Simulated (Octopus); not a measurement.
# SnCl4 (tin tetrachloride): a chain of runs, part 2 of 3

Octopus 16.4.

## (3) Energy and forces at PBEsol (scalar, in the pseudopotentials, pseudodojo_pbesol potentials, box margin 5 angstrom, extra states 0, grid spacing 0.19 angstrom, mix field default) (run 4)

Launch:

```console
$ OMP_NUM_THREADS=1 octopus > gs.log
```

Standard output:

```text
Version                : 16.4
************************** Calculation Mode **************************
Input: [CalculationMode = gs]
Input: [SpinComponents = unpolarized]
******************************* Space ********************************
Octopus will run in 3 dimension(s).
Octopus will treat the system as periodic in 0 dimension(s).
Input: [AllElectronType = no]
Input: [PseudopotentialSet = pseudodojo_pbesol]
Reading Coordinates from Coordinates block
****************************** Species *******************************
  Species 'Cl'
    type             : pseudopotential
    file format      : UPF2
    valence charge   : 7.0
    atomic number    :  17
    form on file     : kleinman-bylander
    lmax             : 2
    llocal           : -1
    projectors per l : 2
    total projectors : 6
    application form : kleinman-bylander
    orbitals         :  4
    bound orbitals   :  4
  Species 'Sn'
    type             : pseudopotential
    file format      : UPF2
    valence charge   : 14.0
    atomic number    :  50
    form on file     : kleinman-bylander
    lmax             : 2
    llocal           : -1
    projectors per l : 2
    total projectors : 6
    application form : kleinman-bylander
    orbitals         :  9
    bound orbitals   :  9
These symmetry elements match no point group I know of. Sorry.
***************************** Symmetries *****************************
Symmetries have been disabled by SymmetriesCompute = false.
Input: [CurvMethod = curv_affine]
Input: [DerivativesStencil = stencil_star]
Input: [SmearingFunction = semiconducting]
Input: [SymmetrizeDensity = no]
******************************* States *******************************
Total electronic charge  =       42.000
Number of states         =       21
States block-size        =        4
************************** Parallelization ***************************
Info: Octopus will run in *serial*
******************************** Grid ********************************
Simulation Box:
  Type = minimum
  Radius  [A] =   5.000
Main mesh:
  Spacing [A] = ( 0.190, 0.190, 0.190)    volume/point [A^3] =      0.00686
  # inner mesh =     168516
  # total mesh =     226223
  Grid Cutoff [eV] =  1041.634699    Grid Cutoff [Ry] =    76.558745
Input: [StatesPack = yes]
Input: [StatesOrthogonalization = cholesky_serial]
Info: the XCFunctional has been selected to match the pseudopotentials
      used in the calculation.
**************************** Theory Level ****************************
Input: [TheoryLevel = kohn_sham]
Exchange-correlation:
  Exchange
    Perdew, Burke & Ernzerhof SOL (GGA)
  Correlation
    Perdew, Burke & Ernzerhof SOL (GGA)
****************************** Hartree *******************************
Input: [DressedOrbitals = no]
The chosen Poisson solver is 'interpolating scaling functions'
Input: [FilterPotentials = filter_TS]
Info: Pseudopotential for Cl
  Radii for localized parts:
    local part     =  1.2 A
    non-local part =  1.4 A
    orbitals       =  4.2 A
Info: Pseudopotential for Sn
  Radii for localized parts:
    local part     =  1.2 A
    non-local part =  1.6 A
    orbitals       =  6.1 A
Input: [RelativisticCorrection = non_relativistic]
Input: [DFTULevel = dft_u_none]
Input: [MagneticConstrain = 0]
****************** Approximate memory requirements *******************
Mesh
  global  :       1.7 MiB
  local   :       6.9 MiB
  total   :       8.6 MiB
States
  real    :      36.2 MiB (par_kpoints + par_states + par_domains)
  complex :      72.5 MiB (par_kpoints + par_states + par_domains)
Info: Generating external potential
      done.
Input: [InteractionTiming = timing_exact]
Info: Octopus initialization completed.
Info: Starting calculation mode.
Info: Allocating ground state wave-functions
      Block       1 contains       4 states:       1 -       4
      Block       2 contains       4 states:       5 -       8
      Block       3 contains       4 states:       9 -      12
      Block       4 contains       4 states:      13 -      16
      Block       5 contains       4 states:      17 -      20
      Block       6 contains       1 states:      21 -      21
Info: Ground-state allocation done.
**************************** Eigensolver *****************************
Input: [Eigensolver = cg]
Input: [Preconditioner = pre_filter]
Input: [PreconditionerFilterFactor = 0.5000]
Input: [SubspaceDiagonalization = standard]
Input: [MixField = potential] (what to mix during SCF cycles)
Input: [MixingScheme = broyden]
Info: Mixing uses    4 steps and restarts after   20 steps.
Input: [LCAOStart = lcao_states]
Input: [LCAOScaleFactor = 1.000]
Input: [LCAOMaximumOrbitalRadius = 10.58 A]
Info: Double-precision storage for     4 extra orbitals will be allocated.
Info: Unnormalized total charge =     41.998558
Info: Renormalized total charge =     42.000000
Info: Setting up Hamiltonian.
Info: Performing initial LCAO calculation with     25 orbitals.
Info: Getting Hamiltonian matrix elements.
Eigenvalues [eV]
 #st  Spin   Eigenvalue      Occupation
   1   --   -26.817903       2.000000
   2   --   -26.756854       2.000000
   3   --   -26.692263       2.000000
   4   --   -26.510685       2.000000
   5   --   -26.446016       2.000000
   6   --   -22.134224       2.000000
   7   --   -21.411803       2.000000
   8   --   -21.408683       2.000000
   9   --   -21.406367       2.000000
  10   --   -13.189814       2.000000
  11   --   -10.516683       2.000000
  12   --   -10.515708       2.000000
  13   --   -10.515317       2.000000
  14   --    -9.309033       2.000000
  15   --    -9.308496       2.000000
  16   --    -9.170696       2.000000
  17   --    -9.169817       2.000000
  18   --    -9.169442       2.000000
  19   --    -8.983246       2.000000
  20   --    -8.982842       2.000000
  21   --    -8.982659       2.000000
Info: Ground-state restart information will be written to 'restart/gs'.
Info: SCF using real wavefunctions.
Info: Starting SCF iteration.
*********************** SCF CYCLE ITER #    1 ************************
 etot  = -3.89720149E+03 abs_ev   =  3.57E+00 rel_ev   =  5.26E-03
 ediff =        1.43E+02 abs_dens =  2.95E+00 rel_dens =  7.03E-02
Converged eigenvectors: 0
#  State  Eigenvalue [eV]  Occupation    Error
      1      -26.859684    2.000000   ( 1.4E-02)
      2      -26.794633    2.000000   ( 1.3E-02)
      3      -26.725542    2.000000   ( 1.3E-02)
      4      -26.530793    2.000000   ( 1.4E-02)
      5      -26.461022    2.000000   ( 1.3E-02)
      6      -22.208218    2.000000   ( 2.7E-02)
      7      -21.451960    2.000000   ( 1.7E-02)
      8      -21.448388    2.000000   ( 1.2E-02)
  [output of 4 eigenvalues skipped: maximum error = 3.8E-02]
     13      -10.715471    2.000000   ( 2.8E-02)
     14       -9.401341    2.000000   ( 1.9E-02)
     15       -9.400027    2.000000   ( 1.9E-02)
     16       -9.258943    2.000000   ( 2.1E-02)
     17       -9.257068    2.000000   ( 2.1E-02)
     18       -9.256101    2.000000   ( 2.0E-02)
     19       -9.032603    2.000000   ( 1.5E-02)
     20       -9.032204    2.000000   ( 1.5E-02)
     21       -9.032033    2.000000   ( 1.5E-02)
                                                                     ^
*********************** SCF CYCLE ITER #    2 ************************
 etot  = -3.94609612E+03 abs_ev   =  9.10E+00 rel_ev   =  1.32E-02
 ediff =        1.80E+00 abs_dens =  1.16E+00 rel_dens =  2.75E-02
Converged eigenvectors: 0
#  State  Eigenvalue [eV]  Occupation    Error
      1      -28.395684    2.000000   ( 5.7E-03)
      2      -28.334712    2.000000   ( 5.5E-03)
      3      -28.259026    2.000000   ( 5.5E-03)
      4      -28.119237    2.000000   ( 3.6E-03)
      5      -28.054680    2.000000   ( 2.7E-03)
      6      -22.031565    2.000000   ( 8.6E-03)
      7      -21.170240    2.000000   ( 5.7E-03)
      8      -21.167586    2.000000   ( 6.3E-03)
  [output of 4 eigenvalues skipped: maximum error = 1.2E-02]
     13      -10.686626    2.000000   ( 1.2E-02)
     14       -9.112551    2.000000   ( 6.6E-03)
     15       -9.111108    2.000000   ( 6.6E-03)
     16       -8.984410    2.000000   ( 7.3E-03)
     17       -8.982290    2.000000   ( 7.3E-03)
     18       -8.981178    2.000000   ( 7.3E-03)
     19       -8.690109    2.000000   ( 5.7E-03)
     20       -8.689588    2.000000   ( 5.7E-03)
     21       -8.689321    2.000000   ( 5.7E-03)
                                                                     ^
[eigenvalue tables of the cycles between left out]
*********************** SCF CYCLE ITER #    3 ************************
 etot  = -3.94034597E+03 abs_ev   =  5.15E+00 rel_ev   =  7.54E-03
 ediff =        2.11E-01 abs_dens =  2.68E-01 rel_dens =  6.37E-03
*********************** SCF CYCLE ITER #    4 ************************
 etot  = -3.92249345E+03 abs_ev   =  8.24E+00 rel_ev   =  1.22E-02
 ediff =        6.56E-01 abs_dens =  2.84E-01 rel_dens =  6.76E-03
*********************** SCF CYCLE ITER #    5 ************************
 etot  = -3.92579046E+03 abs_ev   =  1.65E+00 rel_ev   =  2.45E-03
 ediff =        1.21E-01 abs_dens =  7.86E-02 rel_dens =  1.87E-03
*********************** SCF CYCLE ITER #    6 ************************
 etot  = -3.92929491E+03 abs_ev   =  1.48E+00 rel_ev   =  2.19E-03
 ediff =        1.29E-01 abs_dens =  5.07E-02 rel_dens =  1.21E-03
*********************** SCF CYCLE ITER #    7 ************************
 etot  = -3.92599253E+03 abs_ev   =  1.31E+00 rel_ev   =  1.94E-03
 ediff =        1.21E-01 abs_dens =  4.87E-02 rel_dens =  1.16E-03
*********************** SCF CYCLE ITER #    8 ************************
 etot  = -3.92718902E+03 abs_ev   =  5.76E-01 rel_ev   =  8.51E-04
 ediff =        4.40E-02 abs_dens =  1.62E-02 rel_dens =  3.85E-04
*********************** SCF CYCLE ITER #    9 ************************
 etot  = -3.92758002E+03 abs_ev   =  1.07E-01 rel_ev   =  1.58E-04
 ediff =        1.44E-02 abs_dens =  7.42E-03 rel_dens =  1.77E-04
*********************** SCF CYCLE ITER #   10 ************************
 etot  = -3.92718572E+03 abs_ev   =  1.57E-01 rel_ev   =  2.32E-04
 ediff =        1.45E-02 abs_dens =  5.50E-03 rel_dens =  1.31E-04
*********************** SCF CYCLE ITER #   11 ************************
 etot  = -3.92713504E+03 abs_ev   =  3.58E-03 rel_ev   =  5.29E-06
 ediff =        1.86E-03 abs_dens =  1.10E-03 rel_dens =  2.62E-05
*********************** SCF CYCLE ITER #   12 ************************
 etot  = -3.92717427E+03 abs_ev   =  1.66E-02 rel_ev   =  2.46E-05
 ediff =        1.44E-03 abs_dens =  5.67E-04 rel_dens =  1.35E-05
*********************** SCF CYCLE ITER #   13 ************************
 etot  = -3.92718322E+03 abs_ev   =  5.00E-03 rel_ev   =  7.38E-06
 ediff =        3.29E-04 abs_dens =  1.90E-04 rel_dens =  4.52E-06
Converged eigenvectors: 0
#  State  Eigenvalue [eV]  Occupation    Error
      1      -28.338215    2.000000   ( 3.0E-06)
      2      -28.281790    2.000000   ( 2.8E-06)
      3      -28.205319    2.000000   ( 2.8E-06)
      4      -28.090282    2.000000   ( 3.8E-06)
      5      -28.030664    2.000000   ( 4.3E-06)
      6      -21.639874    2.000000   ( 5.0E-06)
      7      -20.786656    2.000000   ( 8.9E-06)
      8      -20.784430    2.000000   ( 6.6E-06)
  [output of 4 eigenvalues skipped: maximum error = 1.5E-05]
     13      -10.465647    2.000000   ( 1.6E-05)
     14       -8.731711    2.000000   ( 9.3E-06)
     15       -8.730263    2.000000   ( 7.0E-06)
     16       -8.631884    2.000000   ( 9.8E-06)
     17       -8.629906    2.000000   ( 1.1E-05)
     18       -8.628759    2.000000   ( 1.2E-05)
     19       -8.307572    2.000000   ( 4.2E-06)
     20       -8.306818    2.000000   ( 5.7E-06)
     21       -8.306350    2.000000   ( 9.0E-06)
                                                                     ^
*********************** SCF CYCLE ITER #   14 ************************
 etot  = -3.92717663E+03 abs_ev   =  2.18E-03 rel_ev   =  3.23E-06
 ediff =        2.42E-04 abs_dens =  1.17E-04 rel_dens =  2.78E-06
Converged eigenvectors: 0
#  State  Eigenvalue [eV]  Occupation    Error
      1      -28.338061    2.000000   ( 1.3E-06)
      2      -28.281636    2.000000   ( 1.1E-06)
      3      -28.205166    2.000000   ( 9.5E-07)
      4      -28.090126    2.000000   ( 2.0E-06)
      5      -28.030508    2.000000   ( 3.1E-06)
      6      -21.639842    2.000000   ( 3.3E-06)
      7      -20.786639    2.000000   ( 7.1E-06)
      8      -20.784412    2.000000   ( 5.2E-06)
  [output of 4 eigenvalues skipped: maximum error = 9.9E-06]
     13      -10.465620    2.000000   ( 7.9E-06)
     14       -8.731694    2.000000   ( 3.5E-06)
     15       -8.730246    2.000000   ( 5.1E-06)
     16       -8.631870    2.000000   ( 6.9E-06)
     17       -8.629891    2.000000   ( 5.7E-06)
     18       -8.628743    2.000000   ( 4.5E-06)
     19       -8.307562    2.000000   ( 3.6E-06)
     20       -8.306807    2.000000   ( 5.0E-06)
     21       -8.306336    2.000000   ( 6.4E-06)
                                                                     ^
Info: SCF converged in   14 iterations
** Warning:
**   Some of the states are not fully converged!
Info: Number of matrix-vector products:       2461
Octopus emitted 1 warning.
```

Wall time 2.5 min (1 thread of Intel Xeon at 2.50GHz (Skylake/Cascade Lake), shared host); peak memory 0.19 GiB.

Run 5 isn't shown in full; the table further down has it.

[end of part 2 of 3]
